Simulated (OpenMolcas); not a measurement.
# A workflow on B2 (SMILES B#B), part 4 of 4

OpenMolcas 26.06.

## Step 7: The energy at PC-NEVPT2(8,8)/pcseg-0 (run 6)

File geom.xyz:

```xyz
2

B      0.000000     0.000000    -1.405080
B      0.000000     0.000000     1.405120
```

File step6.inp:

```
* B2 NEVPT2

&GATEWAY
 BasLib=$CurrDir
 Coord=geom.xyz
 Basis=pcseg-0
 Group=NoSym

&SEWARD

&RASSCF
 FileOrb=$CurrDir/step2.RasOrb
 Spin=3
 Nactel=8 0 0
 Inactive=1
 Ras2=8
 OrbListing=Nothing

&CASPT2
 PC-NEVPT2
 Frozen=2
```

Launch:

```sh
$ export MOLCAS_MEM=1860
$ pymolcas step6.inp > step6.log
```

Standard output:

```text
--- Start Module: gateway ---

                                              &GATEWAY

                       available to each process: 1.9 GB of memory, 1 thread

 Basis Set     1 Label: B.PCSEG-0
 Basis set is read from library:.
 basistype.tbl is not found

++    Symmetry information:
      ---------------------

                    Character Table for C1

                             E
                    a        1  x, y, xy, Rz, z, xz, Ry, yz, Rx, I
--

++    Basis set information:
      ----------------------

      Basis set label: B.PCSEG-0.........

      Electronic valence basis set:
      ------------------
      Associated Effective Charge   5.000000 au
      Associated Actual Charge      5.000000 au
      Nuclear Model: Point charge

      Shell  nPrim  nBasis  Cartesian Spherical Contaminant
         s       6       3        X
         p       3       2        X
--

++    Molecular structure info:
      -------------------------

                    ************************************************
                    **** Cartesian Coordinates / bohr, angstrom ****
                    ************************************************

     Center  Label                x              y              z                     x              y              z
        1      B1               0.000000       0.000000      -2.655216              0.000000       0.000000      -1.405080
        2      B2               0.000000       0.000000       2.655292              0.000000       0.000000       1.405120
--

            Nuclear Potential Energy              4.70764724 au

--- Stop Module: gateway /rc=_RC_ALL_IS_WELL_ ---

--- Start Module: seward ---

                                              &SEWARD

                       available to each process: 1.9 GB of memory, 1 thread

               SEWARD will generate:
                  Multipole Moment integrals up to order  2
                  Kinetic Energy integrals
                  Nuclear Attraction integrals (point charge)
                  One-Electron Hamiltonian integrals
                  Velocity integrals
                  Orbital angular momentum around (  0.0000   0.0000   0.0000 )
                  Velocity quadrupole around (  0.0000   0.0000   0.0000 )
                  Two-Electron Repulsion integrals

                   Integrals are discarded if absolute value <: 1.00E-14
                   Integral cutoff threshold is set to       <: 1.00E-16

            Nuclear Potential Energy              4.70764724 au

      Basis set specifications :
      Symmetry species         a
      Basis functions           18

--- Stop Module: seward /rc=_RC_ALL_IS_WELL_ ---

--- Start Module: rasscf ---

                                              &RASSCF

                       available to each process: 1.9 GB of memory, 1 thread

      Header of the ONEINT file:
      --------------------------

      OrdInt status: non-squared

      Cartesian coordinates in angstrom:
      -----------------------------------------------------
      No.  Label        X            Y            Z
      -----------------------------------------------------
       1   B1         0.00000000   0.00000000  -1.40508000
       2   B2         0.00000000   0.00000000   1.40512000
      -----------------------------------------------------
      Nuclear repulsion energy =    4.70764724

++    Wave function specifications:
      -----------------------------

      Number of closed shell electrons           2
      Number of electrons in active shells       8
      Max number of holes in RAS1 space          0
      Max nr of electrons in RAS3 space          0
      Number of inactive orbitals                1
      Number of active orbitals                  8
      Number of secondary orbitals               9
      Spin quantum number                      1.0
      State symmetry                             1
--

++    Orbital specifications:
      -----------------------

      Symmetry species                           1
                                                 a
      Frozen orbitals                            0
      Inactive orbitals                          1
      Active orbitals                            8
      RAS1 orbitals                              0
      RAS2 orbitals                              8
      RAS3 orbitals                              0
      Secondary orbitals                         9
      Deleted orbitals                           0
      Number of basis functions                 18
--

++    CI expansion specifications:
      ----------------------------

      Number of CSFs                          2352
      Number of determinants                  3136
      Number of root(s) required                 1
      Root chosen for geometry opt.              1
      CI root used                               1

      highest root included in the CI            1
      max. size of the explicit Hamiltonian    200
--

++    Optimization specifications:
      ----------------------------

      RASSCF algorithm: Conventional
      Maximum number of macro iterations       200
      Maximum number of SX iterations          100
      Threshold for RASSCF energy            1.000E-08
      Threshold for max MO rotation          1.000E-01
      Threshold for max BLB element          1.000E-04
      Level shift parameter                  5.000E-01
      Make Quasi-Newton update
--

      The MO-coefficients are taken from the file:
      step2.RasOrb
      Title: RASSCF average (pseudo-natural) orbitals

      Total molecular charge    0.00

      ************************************************************************************************************************
      *                                            Wave function control section                                             *
      ************************************************************************************************************************

                                         RASSCF iterations: Energy and convergence statistics
                                         ----------------------------------------------------

          iter iter root      energy       change     param      element    value   shift minimum  type update hh:mm:ss
 Nr of preliminary CI iterations:   5
        1   1    5    1   -48.97026878    0.00E+00  -8.48E-02    7  13 1  6.01E-02*  0.33   0.00    SX    NO    0:00:00
        2   3    5    1   -48.97870002   -8.43E-03* -2.99E-02    7  13 1  2.27E-02*  0.31   0.00    SX    NO    0:00:00
        3   1    5    1   -48.97987278   -1.17E-03* -1.01E-02    7  13 1  7.69E-03*  0.31   0.00    SX    NO    0:00:00
        4   4    5    1   -48.98011652   -2.44E-04*  5.54E-03    7  13 1  4.30E-03*  0.31   0.00    SX    NO    0:00:00
        5   3    4    1   -48.98017083   -5.43E-05* -4.30E-03    7  13 1  1.74E-03*  0.31   1.79    LS   YES    0:00:00
        6   4    4    1   -48.98018418   -1.33E-05*  1.79E-03    4  12 1  6.07E-04*  0.31   1.03    QN   YES    0:00:00
        7   1    4    1   -48.98018510   -9.22E-07*  9.27E-04    4  12 1  1.73E-04*  0.31   1.52    LS   YES    0:00:00
        8   4    4    1   -48.98018528   -1.77E-07*  6.86E-04    3  17 1 -9.66E-05   0.31   1.08    QN   YES    0:00:00
        9   3    3    1   -48.98018534   -6.17E-08*  4.42E-04    3  11 1 -5.07E-05   0.31   1.64    LS   YES    0:00:00
       10   1    3    1   -48.98018535   -1.02E-08* -1.28E-04    3  11 1 -5.34E-05   0.31   0.92    QN   YES    0:00:00
       11   3    3    1   -48.98018536   -1.14E-08* -7.57E-04    5  10 1  1.27E-05   0.31   1.29    QN   YES    0:00:00
       12   4    5    1   -48.98018539   -3.18E-08* -2.48E-02    3  11 1  7.48E-05   0.31   2.50    QN   YES    0:00:00
       13   7    5    1   -48.98018189    3.50E-06*  1.30E-02    3  11 1  3.15E-03*  0.31   0.12    SX   YES    0:00:00
       14   6    5    1   -48.98023884   -5.69E-05*  4.16E-01*   3  11 1  1.76E-03*  0.31   2.50    QN   YES    0:00:00
       15   9    7    1   -48.97808594    2.15E-03*  1.21E-01*   3  11 1 -4.23E-02*  0.33   0.45    LS   YES    0:00:00
       16   5    7    1   -48.98035449   -2.27E-03* -6.23E-02    3  11 1 -3.03E-02*  0.32   1.79    SX   YES    0:00:00
       17   5    7    1   -48.98418160   -3.83E-03* -4.39E-02    3  11 1 -1.30E-02*  0.32   1.80    LS   YES    0:00:00
       18   4    7    1   -48.98513078   -9.49E-04*  8.24E-02    1  17 1 -5.48E-03*  0.33   1.14    QN   YES    0:00:00
       19   5    7    1   -48.98578631   -6.56E-04* -5.10E-02    1  17 1 -3.81E-03*  0.34   1.42    QN   YES    0:00:00
       20   4    7    1   -48.98594791   -1.62E-04* -2.11E-02    4  17 1 -1.76E-03*  0.34   1.27    QN   YES    0:00:00
       21   3    7    1   -48.98597531   -2.74E-05* -8.79E-03    4  17 1 -6.96E-04*  0.34   1.43    LS   YES    0:00:00
       22   3    6    1   -48.98597802   -2.71E-06*  1.43E-02    1  17 1  8.16E-04*  0.34   1.03    QN   YES    0:00:00
       23   5    6    1   -48.98598100   -2.99E-06*  7.59E-03    1  10 1 -2.48E-04*  0.34   1.54    LS   YES    0:00:00
       24   4    6    1   -48.98598145   -4.44E-07* -1.60E-02    3  17 1 -1.99E-04*  0.34   1.06    QN   YES    0:00:00
       25   3    6    1   -48.98598171   -2.57E-07* -2.29E-02    4  10 1 -8.31E-05   0.34   2.50    LS   YES    0:00:00
       26   3    6    1   -48.98598187   -1.68E-07*  2.95E-02    3  17 1  1.20E-04*  0.34   1.21    QN   YES    0:00:00
       27   3    6    1   -48.98598207   -1.98E-07*  2.76E-01*   3  17 1  1.43E-04*  0.34   2.50    QN   YES    0:00:00
       28   5    6    1   -48.98598344   -1.36E-06* -1.24E-01*   4  10 1  4.26E-04*  0.34   1.13    QN   YES    0:00:00
       29   3    6    1   -48.98598394   -5.05E-07*  9.03E-02    4  10 1  4.84E-04*  0.34   1.60    QN   YES    0:00:00
       30   3    6    1   -48.98598477   -8.31E-07*  6.50E-02    4  10 1  3.34E-04*  0.34   1.83    LS   YES    0:00:00
       31   3    6    1   -48.98598499   -2.15E-07* -2.97E-02    1  10 1 -2.42E-04*  0.34   1.16    QN   YES    0:00:00
       32   3    6    1   -48.98598518   -1.88E-07* -2.24E-03    3  17 1 -9.76E-05   0.34   1.34    QN   YES    0:00:00
       33   1    5    1   -48.98598520   -2.12E-08* -1.63E-03    3  17 1 -1.48E-05   0.34   1.03    QN   YES    0:00:00
       34   1    4    1   -48.98598520   -7.48E-10  -1.35E-03    4  12 1  5.71E-06   0.34   1.31    QN   YES    0:00:00
      Convergence after 34 iterations
       35   1    4    1   -48.98598520   -9.50E-11  -1.35E-03    3  17 1  2.49E-06   0.34   1.31    QN   YES    0:00:00

      ************************************************************************************************************************
                                                      Wave function printout:
                       occupation of active orbitals, and spin coupling of open shells (u,d: Spin up or down)
      ************************************************************************************************************************

      Note: transformation to natural orbitals
      has been made, which may change the order of the CSFs.

      printout of CI-coefficients larger than  0.05 for root  1
      energy=     -48.985985
      conf/sym  11111111     Coeff  Weight
            17  2220uu00  -0.82018 0.67269
            22  222000uu   0.48281 0.23310
            41  2202uu00   0.12485 0.01559
            46  220200uu  -0.07643 0.00584
           655  2200uu20   0.07585 0.00575
           665  2200uu02   0.07585 0.00575
           668  2ud02uu0   0.06520 0.00425
           672  2ud0u20u   0.06520 0.00425
           698  20202uu0  -0.05691 0.00324
           700  2020uu20   0.05807 0.00337
           702  2020u20u  -0.05691 0.00324
           710  2020uu02   0.05808 0.00337

      Natural orbitals and occupation numbers for root  1
      sym 1:   1.999997   1.933580   1.888626   0.065423   0.760446   0.760445   0.295740   0.295743

      ************************************************************************************************************************
      *                                                    Final results                                                     *
      ************************************************************************************************************************

++    Final optimization conditions:
      ------------------------------

      Average CI energy                             -48.98598520
      RASSCF energy for state  1                    -48.98598520
      Super-CI energy                                -0.00000000
      RASSCF energy change                            0.00000000
      Max change in MO coefficients               1.336E-03
      Max non-diagonal density matrix element    -1.347E-03
      Maximum BLB matrix element                  2.488E-06
      (orbital pair   3,  17 in symmetry   1)
      Norm of electronic gradient            4.121E-06
--

      Final state energy(ies):
      ------------------------

::    RASSCF root number  1 Total energy:    -48.98598520
      Von Neumann Entropy (Root   1) =  2.16299

      Mulliken population analysis for root number:  1
      -----------------------------------------------

++    Molecular charges:
      ------------------

      Mulliken charges per centre
      ---------------------------

                B1      B2
      Total    5.0078  4.9922

      N-E     -0.0078  0.0078

      Total electronic charge=   10.000000

      Total            charge=   -0.000000
--

      Expectation values of various properties for root number:  1
      -----------------------------------------------------------

++    Molecular properties:
      ---------------------

      Charge (e):
                      =   -0.0000
      Dipole Moment (debye):
      Origin of the operator (angstrom)=    0.0000    0.0000    0.0000
                   X= -4.8917E-09               Y= -2.7255E-08               Z=  3.1039E-02           Total=  3.1039E-02
      Quadrupole Moment (debye*angstrom):
      Origin of the operator (angstrom)=    0.0000    0.0000    0.0000
                  XX= -1.5414E+01              XY=  2.4342E-06              XZ= -2.5840E-08              YY= -1.5414E+01
                  YZ= -1.3841E-07              ZZ= -1.1353E+01
      In traceless form (debye*angstrom)
                  XX= -2.0307E+00              XY=  3.6513E-06              XZ= -3.8761E-08              YY= -2.0307E+00
                  YZ= -2.0762E-07              ZZ=  4.0614E+00
--

      Mulliken spin population analysis for root number:  1
      ---------------------------------------------------

++    Molecular charges:
      ------------------

      Mulliken spin population per centre
      ---------------------------

                B1      B2
      Total    1.0369  0.9631

      Total electronic spin=    2.000000
--

      Average orbitals are written to the RASORB file
      Natural orbitals for root   1 are written to the RASORB.1 file
      Spin density orbitals for root   1 are written to the SPDORB.1 file

--- Stop Module: rasscf /rc=_RC_ALL_IS_WELL_ ---
--- Module rasscf spent 1 second ---

--- Start Module: caspt2 ---

                                              &CASPT2

                       available to each process: 1.9 GB of memory, 1 thread

 ###############################################################################
 ###    WARNING: User changed nr of frozen orbitals.                         ###
 ###############################################################################
 ###############################################################################
 ###    ERROR: Too many frozen orbitals!                                     ###
 ###############################################################################
--- Stop Module: caspt2 /rc=_RC_INPUT_ERROR_ ---

.####################.
.# User input error #.
.####################.

    Timing: Wall=2.38 User=2.00 System=0.38
```

Wall time 2.5 s (1 thread of Arm Neoverse V2, shared host); peak memory 0.37 GiB.

The job stopped with an error part of the way.

## Step 8: The energy at MC-PDFT[tPBE](8,8)/pcseg-0 (run 7)

geom.xyz is that of step 7.

File step7.inp:

```
>>> EXPORT MOLCAS_PRINT=2

&GATEWAY
 BasLib = $CurrDir
 Coord = geom.xyz
 Basis = pcseg-0
 Group = NoSym

&SEWARD

&RASSCF
 FileOrb = $CurrDir/step2.RasOrb
 Spin = 3
 Nactel = 8 0 0
 Inactive = 1
 Ras2 = 8
 OrbListing = Nothing

&MCPDFT
 KSDFT = T:PBE
```

The basis set pcseg-0 is read from a file made from the Basis Set Exchange's data (not shown).

Launch:

```sh
$ export MOLCAS_MEM=1860
$ pymolcas step7.inp > step7.log
```

Standard output, cut to the lines that bear on the results:

```text
--- Start Module: gateway ---
[...]
      Basis functions           18
[...]
--- Start Module: rasscf ---
[...]
      Number of active orbitals                  8
[...]
      Spin quantum number                      1.0
[...]
      Active orbitals                            8
[...]
      Number of CSFs                          2352
[...]
      Number of root(s) required                 1
[...]
      Convergence after 34 iterations
[...]
      Natural orbitals and occupation numbers for root  1
      sym 1:   1.999997   1.933580   1.888626   0.065423   0.760446   0.760445   0.295740   0.295743
      ************************************************************************************************************************
      *                                                    Final results                                                     *
[...]
::    RASSCF root number  1 Total energy:    -48.98598520
[...]
      Dipole Moment (debye):
      Origin of the operator (angstrom)=    0.0000    0.0000    0.0000
                   X= -4.8917E-09               Y= -2.7255E-08               Z=  3.1039E-02           Total=  3.1039E-02
      Quadrupole Moment (debye*angstrom):
[...]
::    MCPDFT root number  1 Total energy:    -49.11133458
[...]
```

It took 2.8 s on 1 thread of Arm Neoverse V2, shared host; peak memory 0.37 GiB.

## Step 9: Results

What follows sums up all 4 parts.

| quantity | value |
| --- | --- |
| run 1, ROHF/pcseg-0: total energy | -48.90845 Eh |
| run 1, ROHF/pcseg-0: dipole moment | 0.00 D |
| run 2, CASSCF(8,8)/pcseg-0 | no result (a known fault or a wrong state: its values are left out) |
| run 3, CASPT2(8,8)/pcseg-0 | no result (stopped) |
| run 4, CASPT2[IPEA 0](8,8)/pcseg-0 | no result (stopped) |
| run 5, SC-NEVPT2(8,8)/pcseg-0 | no result (stopped) |
| run 6, PC-NEVPT2(8,8)/pcseg-0 | no result (stopped) |
| run 7, MC-PDFT[tPBE](8,8)/pcseg-0 | no result (a known fault or a wrong state: its values are left out) |

4 of the 7 runs did not end normally. 2 of the 7 runs ended normally but are set aside, since settings or state are in doubt.
